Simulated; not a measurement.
# LaS: the cost of one run

Method: DFT PBE, scalar-relativistic, plane waves, PAW.

11 further runs of the same task are left out: 11 set aside as unsound or not needed.

## (1) The system as given

Symmetry: Fm-3m, No. 225, cubic system. Conventional cell: a = 5.883 Å, b = 5.883 Å, c = 5.883 Å, α = 90.00°, β = 90.00°, γ = 90.00°. Around La (site symmetry m-3m) lie 6 S at 2.94 Å. S (site symmetry m-3m) has 6 La at 2.94 Å as nearest neighbours.

Coordinates:

```cif
data_structure
_symmetry_space_group_name_H-M 'Fm-3m'
_symmetry_Int_Tables_number 225
_cell_length_a 5.8827
_cell_length_b 5.8827
_cell_length_c 5.8827
_cell_angle_alpha 90.000
_cell_angle_beta 90.000
_cell_angle_gamma 90.000
_cell_volume 203.58
loop_
_atom_site_label
_atom_site_type_symbol
_atom_site_symmetry_multiplicity
_atom_site_Wyckoff_symbol
_atom_site_fract_x
_atom_site_fract_y
_atom_site_fract_z
_atom_site_occupancy
La1 La 4 b 0.50000 0.00000 0.00000 1
S1 S 4 a 0.00000 0.00000 0.00000 1
```

It is the result of an earlier relaxation at this level (volume 25.45 Å³/atom; gap on the mesh: none (metal)).

## (2) What is varied

The energy is mapped over a normal mode and a strain (zone-centre modes of the cell shown) (x along [1 0 0], y along [0 1 0], z along [0 0 1] of the conventional cell).

First coordinate, amplitude of mode 4 (252 cm⁻¹), largest displacement in the unstrained cell: 11 values from −0.181 Å. Second coordinate, strain +e along z and -e/2 along x and y: 7 values from −7.00 %.

Nothing else is relaxed (the pattern is fixed in fractional coordinates). Energies count from the relaxed high-symmetry cell. Points are written as (first, second).

The modes come from a phonon run on the reference cell, made beforehand.

Displacement patterns for an amplitude of 1 (Å):

```csv
atom,x1,y1,z1
La1,-0.231,0.000,0.000
S2,1.000,0.000,0.000
```

## (3) The run at (−0.181 Å, 4.67 %)

File input.yaml:

```yaml
crystal:
  lattice:
    - [0.0, 2.8726778967, 3.0787200681]
    - [2.8726778967, 0.0, 3.0787200681]
    - [2.8726778967, 2.8726778967, 0.0]
  atoms:
    - { symbol: La, position: [0.492898587, 0.507101413, 0.507101413] }
    - { symbol: S, position: [0.0307680945, -0.0307680945, -0.0307680945] }
basis:
  ecutwfc: 420
kpoints:
  mp_grid: { grid: [14, 14, 14] }
hamiltonian:
  xc: pbe
scf:
  occupations: { method: gaussian, width: 0.15 }
output:
  forces: true
  stress: true
  eigenvalues: true
```

Launch:

```console
> dft run input.yaml --threads 2 --pin off --max-ram 5120MiB --backend cpu --events-out ev --progress --plain --runs-dir out
```

**Question.** How long does this run take on 2 threads of Arm Neoverse N1, shared host, and how much memory does it need?

About 24 s, with a peak of 0.61 GiB.
